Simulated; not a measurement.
**HS (SMILES [SH]): U-r2SCAN0/cc-pVDZ**

Aim: the energy change on altering one bond length of HS at U-r2SCAN0/cc-pVDZ, from 2 runs. 

The calculation is run with an electronic-structure code.

55 further runs of the same task are left out: 2 that didn't finish, 53 set aside as unsound or not needed.

**Experimental background.**

HS is a diatomic radical with a single S–H σ bond and an unpaired electron in a π orbital that is essentially a sulfur 3p lone-pair orbital. All values here are taken from reference works.

The ground-state bond length is 1.341 Å [9], in line with the usual equilibrium distance. The harmonic frequency of the same state is 2697.0 cm⁻¹ [9]; this is an older value, and later measurements run from about the same figure to some 15 cm⁻¹ above it. The bond dissociation energy D₀ is given as 3.53 eV [8], which is low against the usual value of about 3.6 eV. As a D₀, it is smaller than the well depth of a calculated potential curve by the zero-point energy, about 0.17 eV.

The bond is only weakly polar, with a dipole moment of 0.758 D [7].

Removing an electron from the π shell takes 10.4219 ± 0.0004 eV [4]. Adding one fills that shell and gives closed-shell HS⁻; the electron affinity is listed as 2.319 ± 0.01 eV [5] and as 2.314 eV [6], a difference that lies within the uncertainty of the first.

For the gas-phase enthalpy of formation, the values are 143.0 ± 0.8 kJ/mol at 298 K [3], 138.5 ± 8 kJ/mol at 298 K [2] and 145 ± 20 kJ/mol [1]. They span 6.5 kJ/mol and agree within their uncertainties, the first being much the most tightly bounded.

Sources

[1] a printed reference work, on thermochemical and electrochemical data tables
[2] a printed reference work, on heats of formation of free radicals
[3] a printed reference work, on enthalpies of formation of free radicals
[4] a printed reference work, on ionisation energies of gas-phase atoms and small molecules
[5] a printed reference work, on electron affinities from negative-ion charge transfer reactions
[6] a printed reference work, on electron affinities and ionization of atoms and molecules
[7] a printed reference work, on electric dipole moments of small molecules
[8] a printed reference work, on spectroscopic constants of diatomic molecules
[9] a printed reference work, on ab initio calculations of small molecule properties

The runs below aren't set against these values.

## 1. The system as given

HS: 2 atoms, total charge 0, spin state doublet. As SMILES, `[SH]`. The shape is that of a GFN2-xTB optimisation.

Bond lengths: S1–H2 1.330 Å.

## 2. The energy at U-r2SCAN0/cc-pVDZ

input.yaml reads:

```yaml
crystal:
  periodic: [false, false, false]
  atoms:
    - {symbol: S, position_ang: [0.568010, -0.185670, 0.292090]}
    - {symbol: H, position_ang: [-0.568010, 0.185670, -0.292090]}
basis:
  gaussian: {orbitals: cc-pVDZ}
magnetization: {spin_polarized: true, initial_magnetization: 1}
hamiltonian: {xc: {name: r2SCAN0}}
accuracy: high
```

Command:

```console
$ dft run input.yaml --threads 1 --pin off --max-ram 2610MiB --events-out events.jsonl --progress --plain --runs-dir runs
```

The log of the run:

```text
Warning: RAYON_NUM_THREADS=1 ignored (pool sized by the plan → 1); use --threads N
Functional definition: r2SCAN0
  name "r2SCAN0"
  parameter a = 0.25
  parameter k0 = 0.174
  parameter k1 = 0.065
  parameter a1 = 4.9479
  exchange = (1 - a)*r2scan_x(k0 = k0, k1 = k1, a1 = a1) + a*exact_x
  correlation = r2scan_c
415 factors; integrals over basis functions are off by at most 3.0e-9 eV
mean field evaluation 1: about -10849.3318 eV, gradient 4.3e0 eV
mean field evaluation 2: about -10849.4442 eV, gradient 2.1e0 eV
mean field evaluation 4: about -10849.4684 eV, gradient 4.5e-1 eV
mean field evaluation 8: about -10849.5036 eV, gradient 3.2e-2 eV
mean field evaluation 16: about -10849.5036 eV, gradient 8.3e-6 eV
mean field -10849.50360557 eV, -398.7119034471 hartree, gradient 2.3e-8 eV, S^2 0.755237; 0 other end points of the search recorded, 0 dependent functions left out
reference -10849.50360624 eV, -398.7119034717 hartree; 9, 8 occupied and 14, 15 virtual orbitals, 415 factors
Total energy: -10849.50360624 eV, -398.7119034717 hartree
```

It took 2.6 s on 1 thread of Arm Neoverse V2, shared host; peak memory 0.13 GiB.

## 3. The distorted shape, same level

molecule.yaml reads:

```yaml
crystal:
  periodic: [false, false, false]
  atoms:
    - {symbol: S, position_ang: [0.852035, -0.278512, 0.438145]}
    - {symbol: H, position_ang: [-0.568010, 0.185670, -0.292090]}
basis:
  gaussian:
    orbitals: cc-pVDZ
hamiltonian:
  xc: {name: r2SCAN0}
magnetization:
  spin_polarized: true
  initial_magnetization: 1
accuracy: high
```

Command:

```console
$ dft run molecule.yaml --threads 1 --pin off --max-ram 2610MiB --events-out events.jsonl --progress --plain --runs-dir runs
```

The log of the run, cut to the lines that bear on the results:

```text
Warning: RAYON_NUM_THREADS=1 ignored (pool sized by the plan → 1); use --threads N
[... 8 set-up lines as earlier in the session ...]
412 factors; integrals over basis functions are off by at most 3.0e-9 eV
mean field evaluation 1: about -10848.5189 eV, gradient 4.6e0 eV
mean field evaluation 2: about -10848.5982 eV, gradient 3.6e0 eV
mean field evaluation 4: about -10848.6929 eV, gradient 5.9e-1 eV
mean field evaluation 8: about -10848.7117 eV, gradient 4.9e-2 eV
mean field evaluation 16: about -10848.7118 eV, gradient 2.4e-5 eV
mean field -10848.71182645 eV, -398.6828061009 hartree, gradient 1.3e-8 eV, S^2 0.757009; 0 other end points of the search recorded, 0 dependent functions left out
reference -10848.71182719 eV, -398.6828061283 hartree; 9, 8 occupied and 14, 15 virtual orbitals, 412 factors
Total energy: -10848.71182719 eV, -398.6828061283 hartree
```

Wall time 2.8 s (1 thread of Arm Neoverse V2, shared host); peak memory 0.13 GiB.

## 4. Outcome

At U-r2SCAN0/cc-pVDZ:

```
                                                         quantity          value
                                        first shape: total energy  -398.71190 Eh
                                                first shape: ⟨S²⟩          0.755
                                    distorted shape: total energy  -398.68281 Eh
                                            distorted shape: ⟨S²⟩          0.757
energy change with the S1–H2 bond stretched from 1.330 to 1.663 Å       0.792 eV
```

What this shows: With the S1–H2 bond stretched from 1.330 to 1.663 Å the energy rises by 0.79 eV (18.3 kcal/mol). The first shape isn't relaxed at this level, so the change isn't measured from a minimum.
